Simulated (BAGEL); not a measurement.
# HF/STO-3G (density fitting with qzvpp-jkfit) run of GeH3F (GeFH3)

Aim: the vertical ionisation energy of GeH3F (GeFH3) at HF/STO-3G (density fitting with qzvpp-jkfit), from 2 runs. 

The calculation is run with BAGEL 1.2.2.

5 further runs of the same task are left out: 3 that didn't finish, 2 set aside as unsound or not needed.

**What is known from experiment.**

Vibrational spectroscopy of the gas gives all six fundamentals of this C₃ᵥ molecule, here as compiled values. The Ge–H stretches lie at 2120.6 cm⁻¹ (ν₁, a₁) and 2131.8 cm⁻¹ (ν₄, e) [1]. The GeH₃ deformations follow at 859.0 cm⁻¹ (ν₂, a₁) and 874.2 cm⁻¹ (ν₅, e), the Ge–F stretch at 689.1 cm⁻¹ (ν₃, a₁) and the GeH₃ rock at 642.5 cm⁻¹ (ν₆, e) [1]. These are observed fundamentals, so they include anharmonicity. It matters most for the Ge–H stretches, where harmonic wavenumbers lie higher by very roughly 70 cm⁻¹.

Microwave and infrared spectroscopy together give a Ge–F bond length of 1.732 Å in the gas, also a compiled value [2]. Zero-point motion generally makes a bond length derived from rotational constants slightly longer than the equilibrium one, here by perhaps a few thousandths of an ångström.

Photoelectron spectroscopy of the gas gives a compiled vertical ionisation energy of 12.3 eV for the 2e orbital [3]. The label counts valence orbitals only, since an all-electron numbering would also include e orbitals of the germanium core. The matching calculated quantity is the energy difference between cation and neutral molecule, both at the neutral geometry; an adiabatic value would also include the relaxation of the cation.

Sources

[1] a printed reference work, on vibrational frequencies of small polyatomic molecules
[2] a printed reference work, on gas-phase molecular structures, bond lengths and angles
[3] a printed reference work, on photoelectron ionization energies of small inorganic molecules

This is context; the session makes no direct comparison.

## 1. The system as given

GeH3F has 5 atoms, charge 0, and is taken as a singlet. SMILES: `[H][Ge]([H])([H])[F]`. Geometry: a GFN2-xTB relaxation, a rough one for these elements and not checked as a minimum.

Bond lengths: Ge1–F2 1.735 Å, Ge1–H3 1.493 Å, Ge1–H4 1.492 Å, Ge1–H5 1.493 Å. Angles: F2–Ge1–H3 103.4°, F2–Ge1–H4 103.3°, F2–Ge1–H5 103.4°, H3–Ge1–H4 114.7°, H3–Ge1–H5 114.9°, H4–Ge1–H5 114.9°.

## 2. The energy at HF/STO-3G (density fitting with qzvpp-jkfit)

The input, input.json:

```json
{ "bagel": [

{
  "title": "molecule",
  "basis": "sto-3g",
  "df_basis": "qzvpp-jkfit",
  "angstrom": true,
  "geometry": [
    { "atom": "Ge", "xyz": [   -0.001260,    0.000720,   -0.139740 ] },
    { "atom": "F", "xyz": [    0.010260,   -0.018210,    1.594920 ] },
    { "atom": "H", "xyz": [    1.448570,    0.011740,   -0.494610 ] },
    { "atom": "H", "xyz": [   -0.731820,    1.260740,   -0.465520 ] },
    { "atom": "H", "xyz": [   -0.725750,   -1.254990,   -0.495050 ] }
  ]
},
{ "title": "hf" },
{ "title": "print", "file": "orbitals.molden", "orbitals": true }

]}
```

Launch:

```bash
$ BAGEL_NUM_THREADS=1 BAGEL input.json > input.out
```

The program printed:

```text
* using 1 threads per process

  ===============================================================
  ===============================================================

  *** Geometry ***

  { "atom" : "Ge", "xyz" : [     -0.002381,      0.001361,     -0.264070 ] },
  { "atom" : "F", "xyz" : [      0.019389,     -0.034412,      3.013962 ] },
  { "atom" : "H", "xyz" : [      2.737401,      0.022185,     -0.934677 ] },
  { "atom" : "H", "xyz" : [     -1.382939,      2.382453,     -0.879705 ] },
  { "atom" : "H", "xyz" : [     -1.371469,     -2.371587,     -0.935509 ] },

  Number of auxiliary basis functions:      397

  Since a DF basis is specified, we compute 2- and 3-index integrals:
    o Being stored without compression. Storage requirement is 0.002 GB

  Number of basis functions:       26
  Number of electrons      :       44

    * METHOD: MOLECULE                             0.09

  *** RHF ***

  === Nuclear Repulsion ===
   128.1491180005

      * DIIS with orbital gradients will be used.

  === RHF iteration (sto-3g) ===
      0      -2151.48683749          0.01258611           0.01
      1      -2151.53924159          0.00227577           0.01
      2      -2151.54166586          0.00083008           0.01
      3      -2151.54205411          0.00008692           0.01
      4      -2151.54205761          0.00001083           0.01
      5      -2151.54205765          0.00000177           0.01
      6      -2151.54205765          0.00000034           0.01
      7      -2151.54205765          0.00000004           0.01
      8      -2151.54205765          0.00000001           0.01
    * SCF iteration converged.

    * Permanent dipole moment:
           (    0.005193,    -0.004926,     0.658137) a.u.

    * METHOD: HF                                   0.16

    * METHOD: PRINT                                0.00

  ===============================================================
```

It took 0.5 s on 1 thread of Arm Neoverse V2, shared host.

## 3. The doublet cation, same level

The input, job.json:

```json
{ "bagel" : [

{
  "title" : "molecule",
  "basis" : "sto-3g",
  "df_basis" : "qzvpp-jkfit",
  "angstrom" : true,
  "geometry" : [
    { "atom" : "Ge", "xyz" : [   -0.001260,    0.000720,   -0.139740 ] },
    { "atom" : "F", "xyz" : [    0.010260,   -0.018210,    1.594920 ] },
    { "atom" : "H", "xyz" : [    1.448570,    0.011740,   -0.494610 ] },
    { "atom" : "H", "xyz" : [   -0.731820,    1.260740,   -0.465520 ] },
    { "atom" : "H", "xyz" : [   -0.725750,   -1.254990,   -0.495050 ] }
  ]
},
{
  "title" : "uhf",
  "charge" : 1,
  "nopen" : 1
},
{
  "title" : "print",
  "file" : "orbitals.molden",
  "orbitals" : true
}

]}
```

Launch:

```bash
$ BAGEL_NUM_THREADS=1 BAGEL job.json > job.out
```

The program printed:

```text
* using 1 threads per process

  ===============================================================
  ===============================================================

  *** Geometry ***

  { "atom" : "Ge", "xyz" : [     -0.002381,      0.001361,     -0.264070 ] },
  { "atom" : "F", "xyz" : [      0.019389,     -0.034412,      3.013962 ] },
  { "atom" : "H", "xyz" : [      2.737401,      0.022185,     -0.934677 ] },
  { "atom" : "H", "xyz" : [     -1.382939,      2.382453,     -0.879705 ] },
  { "atom" : "H", "xyz" : [     -1.371469,     -2.371587,     -0.935509 ] },

  Number of auxiliary basis functions:      397

  Since a DF basis is specified, we compute 2- and 3-index integrals:
    o Being stored without compression. Storage requirement is 0.002 GB

  Number of basis functions:       26
  Number of electrons      :       44

    * METHOD: MOLECULE                             0.09

  *** Open-shell HF ***

  === Nuclear Repulsion ===
   128.1491180005

      * DIIS with orbital gradients will be used.

  === UHF iteration (sto-3g) ===
      0      -2151.07673077          0.03130638           0.02
      1      -2151.16940121          0.02492434           0.02
      2      -2151.21029441          0.01025702           0.02
      3      -2151.23304606          0.01009642           0.02
      4      -2151.25581427          0.00666334           0.02
      5      -2151.26723824          0.00167920           0.02
      6      -2151.26760329          0.00025423           0.02
      7      -2151.26777768          0.00005148           0.02
      8      -2151.26781966          0.00003752           0.02
      9      -2151.26783003          0.00001089           0.02
     10      -2151.26783112          0.00000591           0.02
     11      -2151.26783114          0.00000511           0.02
     12      -2151.26783116          0.00000286           0.02
     13      -2151.26783117          0.00000052           0.02
     14      -2151.26783118          0.00000029           0.02
     15      -2151.26783118          0.00000024           0.02
     16      -2151.26783118          0.00000023           0.02
     17      -2151.26783118          0.00000023           0.02
     18      -2151.26783118          0.00000023           0.02
     19      -2151.26783118          0.00000023           0.02
     20      -2151.26783118          0.00000023           0.02
     21      -2151.26783118          0.00000023           0.02
     22      -2151.26783118          0.00000023           0.02
     23      -2151.26783118          0.00000023           0.02
     24      -2151.26783119          0.00000023           0.02
     25      -2151.26783121          0.00000037           0.02
     26      -2151.26783121          0.00000025           0.02
     27      -2151.26783121          0.00000026           0.02
     28      -2151.26783121          0.00000030           0.02
     29      -2151.26783130          0.00000906           0.02
     30      -2151.26783129          0.00000559           0.02
     31      -2151.26783125          0.00000025           0.02
     32      -2151.26783127          0.00000034           0.04
     33      -2151.26783127          0.00000019           0.02
     34      -2151.26783131          0.00000112           0.02
     35      -2151.26783131          0.00000021           0.02
     36      -2151.26783132          0.00000081           0.02
     37      -2151.26783133          0.00000043           0.02
     38      -2151.26783134          0.00000104           0.02
     39      -2151.26783134          0.00000015           0.02
     40      -2151.26783135          0.00000169           0.02
     41      -2151.26783135          0.00000037           0.02
     42      -2151.26783136          0.00000238           0.02
     43      -2151.26783136          0.00000049           0.02
     44      -2151.26783136          0.00000032           0.02
     45      -2151.26783136          0.00000032           0.02
     46      -2151.26783136          0.00000045           0.02
     47      -2151.26783136          0.00000004           0.02
     48      -2151.26783136          0.00000007           0.02
     49      -2151.26783136          0.00000001           0.02
    * SCF iteration converged.

    * S^2 (UHF) is 0.7526

    * Permanent dipole moment:
           (   -0.017384,    -0.042583,    -0.537222) a.u.

    * METHOD: UHF                                  1.16

    * METHOD: PRINT                                0.00

  ===============================================================
```

It took 1.5 s on 1 thread of Arm Neoverse V2, shared host.

## 4. Summary of results

At HF/STO-3G (density fitting with qzvpp-jkfit):

| quantity | value |
| --- | --- |
| singlet GeH3F: total energy | -2151.54206 Eh |
| singlet GeH3F: dipole moment | 1.67 D |
| singlet GeH3F: HOMO energy | -10.22 eV |
| singlet GeH3F: LUMO energy | 11.35 eV |
| singlet GeH3F: HOMO–LUMO gap | 21.57 eV |
| doublet cation: total energy | -2151.26783 Eh |
| doublet cation: ⟨S²⟩ | 0.753 |
| vertical ionisation energy (to the doublet cation) | 7.462 eV |

What this shows: The vertical ionisation energy comes to 7.46 eV (172 kcal/mol). The negative HOMO energy of the first species, 10.22 eV, lies 2.75 eV above that difference. In a minimal basis such a difference can be off by several eV, whatever the method.
